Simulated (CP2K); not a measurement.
# GeH3F (fluorogermane): HF/3-21G

What is the vertical singlet–triplet gap of GeH3F (fluorogermane) at HF/3-21G? 

The calculation is run with CP2K 2026.2.

5 further runs of the same task are left out: 4 that didn't finish, 1 set aside as unsound or not needed.

**What is known from experiment.**

Vibrational spectroscopy of the gas gives all six fundamentals of this C₃ᵥ molecule, here as compiled values. The Ge–H stretches lie at 2120.6 cm⁻¹ (ν₁, a₁) and 2131.8 cm⁻¹ (ν₄, e) [1]. The GeH₃ deformations follow at 859.0 cm⁻¹ (ν₂, a₁) and 874.2 cm⁻¹ (ν₅, e), the Ge–F stretch at 689.1 cm⁻¹ (ν₃, a₁) and the GeH₃ rock at 642.5 cm⁻¹ (ν₆, e) [1]. These are observed fundamentals, so they include anharmonicity. It matters most for the Ge–H stretches, where harmonic wavenumbers lie higher by very roughly 70 cm⁻¹.

Microwave and infrared spectroscopy together give a Ge–F bond length of 1.732 Å in the gas, also a compiled value [2]. Zero-point motion generally makes a bond length derived from rotational constants slightly longer than the equilibrium one, here by perhaps a few thousandths of an ångström.

Photoelectron spectroscopy of the gas gives a compiled vertical ionisation energy of 12.3 eV for the 2e orbital [3]. The label counts valence orbitals only, since an all-electron numbering would also include e orbitals of the germanium core. The matching calculated quantity is the energy difference between cation and neutral molecule, both at the neutral geometry; an adiabatic value would also include the relaxation of the cation.

Sources

[1] a printed reference work, on vibrational frequencies of small polyatomic molecules
[2] a printed reference work, on gas-phase molecular structures, bond lengths and angles
[3] a printed reference work, on photoelectron ionization energies of small inorganic molecules

The runs below aren't set against these values.

## (1) Starting point

The species is GeH3F (5 atoms), meant as a singlet with charge 0. SMILES: `[F][GeH3]`. The coordinates come from a PBE0-D4/def2-TZVP relaxation.

Bond lengths: F1–Ge2 1.742 Å, Ge2–H3 1.533 Å, Ge2–H4 1.533 Å, Ge2–H5 1.533 Å. Angles: F1–Ge2–H3 106.2°, F1–Ge2–H4 106.2°, F1–Ge2–H5 106.3°, H3–Ge2–H4 112.5°, H3–Ge2–H5 112.5°, H4–Ge2–H5 112.5°.

## (2) A single-point energy at HF/3-21G

job.inp reads:

```
&GLOBAL
  PROJECT_NAME job
  RUN_TYPE ENERGY
  PRINT_LEVEL MEDIUM
&END GLOBAL

&FORCE_EVAL
  METHOD QS
  &DFT
    BASIS_SET_FILE_NAME ./3_21g.basis
    POTENTIAL_FILE_NAME POTENTIAL
    CHARGE 0
    MULTIPLICITY 1
    ! Quickstep
    &QS
      METHOD GAPW
      EPS_DEFAULT 1.0E-10
    &END QS
    &MGRID
      CUTOFF 280
      REL_CUTOFF 50
      NGRIDS 4
    &END MGRID
    &POISSON
      PERIODIC NONE
      POISSON_SOLVER MULTIPOLE
    &END POISSON
    &SCF
      SCF_GUESS ATOMIC
      EPS_SCF 1.0E-07
      MAX_SCF 100
      ADDED_MOS 3
      &DIAGONALIZATION
        ALGORITHM STANDARD
      &END DIAGONALIZATION
      &MIXING
        METHOD DIRECT_P_MIXING
        ALPHA 0.4
      &END MIXING
    &END SCF
    ! exchange and correlation
    &XC
      &XC_FUNCTIONAL NONE
      &END XC_FUNCTIONAL
      &HF
        FRACTION 1
        &SCREENING
          EPS_SCHWARZ 1.0E-10
          SCREEN_ON_INITIAL_P F
        &END SCREENING
        &INTERACTION_POTENTIAL
          POTENTIAL_TYPE COULOMB
        &END INTERACTION_POTENTIAL
        &MEMORY
          MAX_MEMORY 1050
        &END MEMORY
      &END HF
    &END XC
    &PRINT
      &MOMENTS
        PERIODIC F
        REFERENCE COM
        MAX_MOMENT 1
      &END MOMENTS
      &MO ON
        ENERGIES T
        OCCUPATION_NUMBERS T
        NDIGITS 6
        &EACH
          QS_SCF 0
        &END EACH
        ADD_LAST NUMERIC
      &END MO
      &LOWDIN ON
      &END LOWDIN
      &HIRSHFELD OFF
      &END HIRSHFELD
    &END PRINT
  &END DFT
  &SUBSYS
    &CELL
      ABC [angstrom] 9.4 9.4 9.1
      PERIODIC NONE
    &END CELL
    &COORD
      UNIT bohr
      F     -1.9775984     0.8962971     2.1962397
      Ge     0.1288793    -0.0786126    -0.1375721
      H      2.5152255    -0.9675398     1.2445736
      H     -1.1863701    -2.2260974    -1.5707404
      H      0.6143500     2.2366798    -1.8105466
    &END COORD
    &TOPOLOGY
      &CENTER_COORDINATES
      &END CENTER_COORDINATES
    &END TOPOLOGY
    &KIND F
      BASIS_SET 3-21G
      POTENTIAL ALL
      LEBEDEV_GRID 194
      RADIAL_GRID 100
    &END KIND
    &KIND Ge
      BASIS_SET 3-21G
      POTENTIAL ALL
      LEBEDEV_GRID 194
      RADIAL_GRID 100
    &END KIND
    &KIND H
      BASIS_SET 3-21G
      POTENTIAL ALL
      LEBEDEV_GRID 194
      RADIAL_GRID 100
    &END KIND
  &END SUBSYS
&END FORCE_EVAL
```

The run is started by

```sh
$ OMP_NUM_THREADS=1 cp2k.psmp -i job.inp -o job.out
```

The log of the run:

```text
CP2K| version string:                                       CP2K version 2026.2
[...]
 GLOBAL| Method name                                                        CP2K
[...]
 GLOBAL| Run type                                                         ENERGY
[...]
 DFT| Spin restricted Kohn-Sham (RKS) calculation                            RKS
 DFT| Multiplicity                                                             1
[...]
 DFT| Charge                                                                   0
[...]
 QS| Method:                                                                GAPW
[...]
 QS| Density cutoff [a.u.]:                                                140.0
[...]
 QS| Relative density cutoff [a.u.]:                                        25.0
[...]
                             - Atoms:                                          5
[...]
                             - Spherical basis functions:                     37
[...]
 Number of electrons:                                                         44
[...]
     1 P_Mix/Diag. 0.40E+00    1.0     0.34989630     -2165.8334006975 -2.17E+03
[...]
    13 DIIS/Diag.  0.96E-07    0.2     0.00000009     -2166.0100012852  4.55E-13
  *** SCF run converged in    13 steps ***
[...]
  Overlap energy of the core charge distribution:               0.00001751277889
  Self energy of the core charge distribution:               -643.73012040668641
  Core Hamiltonian energy:                                  -1695.95104543329171
  Hartree energy:                                             104.77035921696857
  Exchange-correlation energy:                                  0.00000000000000
  Hartree-Fock Exchange energy:                               -88.62070671939507
[...]
                     Mulliken Population Analysis
 #  Atom  Element  Kind  Atomic population                           Net charge
       1     F        1          9.531795                             -0.531795
       2     Ge       2         30.807406                              1.192594
       3     H        3          1.219956                             -0.219956
       4     H        3          1.220453                             -0.220453
       5     H        3          1.220390                             -0.220390
 # Total charge                             44.000000                 -0.000000
[...]
  Dipole moment [Debye]
    X=  0.1616117E+01 Y= -0.7460604E+00 Z= -0.1790337E+01  Total=      2.5246276
 ENERGY| Total FORCE_EVAL ( QS ) energy [hartree]          -2166.010001285214003
[...]
```

Run time: 4.2 s. Hardware: 1 thread of Arm Neoverse V1, shared host; peak memory 0.44 GiB.

## (3) The triplet

qs.inp reads:

```
&GLOBAL
 PROJECT_NAME qs
 RUN_TYPE ENERGY
 PRINT_LEVEL MEDIUM
&END

&FORCE_EVAL
 METHOD Quickstep
 &DFT
  BASIS_SET_FILE_NAME ./3_21g.basis
  POTENTIAL_FILE_NAME POTENTIAL
  MULTIPLICITY 3
  UKS T
  &QS
   METHOD GAPW
   EPS_DEFAULT 1.0E-10
  &END
  &MGRID
   CUTOFF 280
   REL_CUTOFF 50
   NGRIDS 4
  &END
  &POISSON
   PERIODIC NONE
   POISSON_SOLVER MULTIPOLE
  &END
  &SCF
   SCF_GUESS ATOMIC
   EPS_SCF 1.0E-06
   MAX_SCF 30
   &OT
    MINIMIZER DIIS
    PRECONDITIONER FULL_ALL
   &END
   &OUTER_SCF
    EPS_SCF 1.0E-06
    MAX_SCF 5
   &END
  &END
  &XC
   &XC_FUNCTIONAL NONE
   &END
   &HF
    FRACTION 1
    &SCREENING
     EPS_SCHWARZ 1.0E-10
    &END
    &MEMORY
     MAX_MEMORY 1050
    &END
   &END
  &END
  &PRINT
   &MOMENTS
    PERIODIC F
    REFERENCE COM
    MAX_MOMENT 1
   &END
   &MO_CUBES
    NLUMO 1
    NHOMO -1
    WRITE_CUBE F
   &END
   &LOWDIN ON
   &END
   &HIRSHFELD OFF
   &END
   &MO_MOLDEN ON
    NDIGITS 8
    NLUMO 1
   &END
  &END
 &END
 &SUBSYS
  &CELL
   ABC 9.4 9.4 9.1
   PERIODIC NONE
  &END
  &COORD
   UNIT bohr
   F     -1.9775984     0.8962971     2.1962397
   Ge     0.1288793    -0.0786126    -0.1375721
   H      2.5152255    -0.9675398     1.2445736
   H     -1.1863701    -2.2260974    -1.5707404
   H      0.6143500     2.2366798    -1.8105466
  &END
  &TOPOLOGY
   &CENTER_COORDINATES
   &END
  &END
  &KIND F
   BASIS_SET 3-21G
   POTENTIAL ALL
   LEBEDEV_GRID 194
   RADIAL_GRID 100
  &END
  &KIND Ge
   BASIS_SET 3-21G
   POTENTIAL ALL
   LEBEDEV_GRID 194
   RADIAL_GRID 100
  &END
  &KIND H
   BASIS_SET 3-21G
   POTENTIAL ALL
   LEBEDEV_GRID 194
   RADIAL_GRID 100
  &END
 &END
&END
```

The run is started by

```sh
$ OMP_NUM_THREADS=1 cp2k.psmp -i qs.inp -o qs.out
```

The log of the run:

```text
CP2K| version string:                                       CP2K version 2026.2
[...]
 GLOBAL| Method name                                                        CP2K
[...]
 GLOBAL| Run type                                                         ENERGY
[...]
 DFT| Spin unrestricted (spin-polarized) Kohn-Sham calculation               UKS
 DFT| Multiplicity                                                             3
[...]
 DFT| Charge                                                                   0
[...]
 QS| Method:                                                                GAPW
[...]
 QS| Density cutoff [a.u.]:                                                140.0
[...]
 QS| Relative density cutoff [a.u.]:                                        25.0
[...]
                             - Atoms:                                          5
[...]
                             - Spherical basis functions:                     37
[...]
 Number of electrons:                                                         23
[...]
     1 OT DIIS     0.15E+00    1.1     0.27717475     -2133.0516806942 -2.13E+03
[...]
    22 OT DIIS     0.15E+00    0.3     0.00000087     -2165.7242802937 -2.56E-09
  *** SCF run converged in    22 steps ***
[...]
  Overlap energy of the core charge distribution:               0.00001751277889
  Self energy of the core charge distribution:               -643.73012040668641
  Core Hamiltonian energy:                                  -1696.16254378280064
  Hartree energy:                                             104.94961663885718
  Exchange-correlation energy:                                  0.00000000000000
  Hartree-Fock Exchange energy:                               -88.47180729972288
[...]
                     Mulliken Population Analysis
 #  Atom  Element  Kind  Atomic population (alpha,beta) Net charge  Spin moment
       1     F        1         4.923196     3.936884     0.139920     0.986312
       2     Ge       2        16.452696    15.316673     0.230631     1.136023
       3     H        3         0.549201     0.565894    -0.115094    -0.016693
       4     H        3         0.551041     0.562332    -0.113373    -0.011292
       5     H        3         0.523867     0.618218    -0.142085    -0.094350
 # Total charge and spin       23.000000    21.000000     0.000000     2.000000
[...]
  Dipole moment [Debye]
    X= -0.1337661E+01 Y=  0.4400557E+00 Z=  0.1549312E+01  Total=      2.0936463
[...]
 HOMO - LUMO gap [eV] :   11.200743
 ENERGY| Total FORCE_EVAL ( QS ) energy [hartree]          -2165.724280293699849
[...]
```

It took 20 s on 1 thread of Arm Neoverse V1, shared host; peak memory 0.47 GiB.

## (4) Outcome

Level: HF/3-21G.

| quantity | value |
| --- | --- |
| singlet: total energy | -2166.01000 Eh |
| singlet: dipole moment | 2.52 D |
| singlet: HOMO energy | -13.04 eV |
| singlet: LUMO energy | 3.67 eV |
| singlet: HOMO–LUMO gap | 16.71 eV |
| triplet: total energy | -2165.72428 Eh |
| triplet: dipole moment | 2.09 D |
| triplet: HOMO energy (highest over α and β) | -4.38 eV |
| triplet: LUMO energy (lowest over α and β) | -1.39 eV |
| triplet: ⟨S²⟩ | 2.007 |
| vertical energy of the triplet above the singlet | 7.775 eV |

At this shape the triplet lies 7.77 eV (750 kJ/mol) above the singlet.
